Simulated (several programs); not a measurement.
## BaFBr (PbFCl type) from semi-empirical methods to plane-wave DFT

Measured values to be reproduced:
- volume: 25.13 Å³ an atom (from the lattice constants; a axis; a printed reference work on lattice parameters of tetragonal layered mixed halides)

BaFBr in the PbFCl-type structure, relaxed with r2SCAN in the unnamed code, was computed with several methods. Space group P4/nmm (No. 129), tetragonal; conventional cell a = 4.523 Å, c = 7.479 Å, 25.50 Å³ an atom. F is surrounded by 4 Ba at 2.67 Å and 4 Br at 3.46 Å; Ba is surrounded by 4 F at 2.67 Å and 5 Br at 3.41–3.44 Å; Br is surrounded by 5 Ba at 3.41–3.44 Å and 4 F at 3.46 Å. Computed, not measured; no magnetism was allowed, and whether the structure is a known phase isn't checked.

```cif
data_structure
_symmetry_space_group_name_H-M 'P4/nmm:1'
_symmetry_Int_Tables_number 129
_cell_length_a 4.5230
_cell_length_b 4.5230
_cell_length_c 7.4791
_cell_angle_alpha 90.000
_cell_angle_beta 90.000
_cell_angle_gamma 90.000
_cell_volume 153.00
loop_
_atom_site_label
_atom_site_type_symbol
_atom_site_symmetry_multiplicity
_atom_site_Wyckoff_symbol
_atom_site_fract_x
_atom_site_fract_y
_atom_site_fract_z
_atom_site_occupancy
F1 F 2 a 0.50000 0.50000 0.00000 1
Ba1 Ba 2 c 0.50000 0.00000 0.80971 1
Br1 Br 2 c 0.50000 0.00000 0.34930 1
```

Gaps and times are for a single point on this cell; volume and bulk modulus come from each method's own relaxation or energy curve at fixed shape, which is too stiff where a cell has free coordinates or axes. Times are rough, from shared hosts (Arm Neoverse V1; Arm Neoverse V2). A double dagger marks a value from a curve with shape and coordinates held. PM6 (MOPAC), PM7 (MOPAC), GFN2-xTB (tblite) treat a cluster of cells at its zone centre, which samples few k points: where these miss a band edge, the gap comes out too large for that reason alone. Gaps from k meshes are read at a limited set of points (mesh, symmetry points, PBE's band edges), so each method's own least gap may be somewhat smaller. xTB and the PM methods were fitted mostly to molecules, and can miss a solid's gap by electronvolts. Minimal bases can be far off for gaps. PBE/DZVP lies far from plane-wave PBE here, an effect of basis or sampling. Times of the plane-wave ladder aren't listed, since it ran on unlike processors and cards. GLLB-SC's gap includes the derivative discontinuity. d marks a direct gap, i an indirect one (no mark: not told apart), a dash a value that wasn't computed or didn't pass its checks.

```
                              method              kind  gap (eV)  own volume (Å³/atom)  bulk modulus (GPa)  atoms computed  processor time
                              PBEsol         semilocal         –                 24.45                   –               6               –
light PBE (260 eV and a coarse mesh)  light plane-wave    4.88 d                     –                   –               6           1.4 s
                         PM7 (MOPAC)    semi-empirical      3.60                     –                   –         cluster               –
                   GFN2-xTB (tblite)     tight binding      3.47                     –                   –         cluster               –
                         PM6 (MOPAC)    semi-empirical      2.68                     –                   –         cluster               –
                                 PBE         semilocal    4.89 d                 26.10                 40‡               6               –
                                 LDA         semilocal    4.65 d                 23.37                   –               6               –
                      PBE/SZV (CP2K)       small basis    3.98 d                     –                   –               6               –
                              r2SCAN         semilocal    5.40 d                 25.50                 46‡               6               –
                     PBE/DZVP (CP2K)       small basis    5.43 d                26.74‡                 40‡               6               –
                      GLLB-SC (GPAW)   model potential      8.39                     –                   –               6               –
                             PBE+SOC         semilocal    4.71 d                     –                   –               6               –
                               HSE06            hybrid    6.09 d                     –                   –               6               –
                                PBE0            hybrid    6.81 d                     –                   –               6               –
                            DDH-PBE0            hybrid    7.26 d                     –                   –               6               –
                             r2SCAN0            hybrid    7.11 d                     –                   –               6               –
```

Against HSE06 (6.09 eV) and with closed or daggered gaps left aside, the nearest gap at the points sampled is that of PBE/DZVP (CP2K) (-0.66 eV) and the farthest that of PM6 (MOPAC) (-3.41 eV). HSE06 is only a yardstick of convenience: for gaps this wide it usually falls short of measured ones, so a larger value can be the better one.

Volumes against r2SCAN's: PBEsol -4.1 %, PBE +2.4 %, LDA -8.4 %.

Runs without a result: GFN1-xTB (tblite) (single point).

Comparison with experiment:
- Volume, measured 25.13 Å³ an atom: PBEsol -2.7 %, PBE +3.9 %, LDA -7.0 %, r2SCAN +1.5 %.
The calculations are for a static lattice; samples hold vibrations, temperature and, in optical gaps, excitons. A measured value is shown where most reports agree with it, and only for the quantities listed.

Only the rows marked +SOC include spin-orbit coupling.
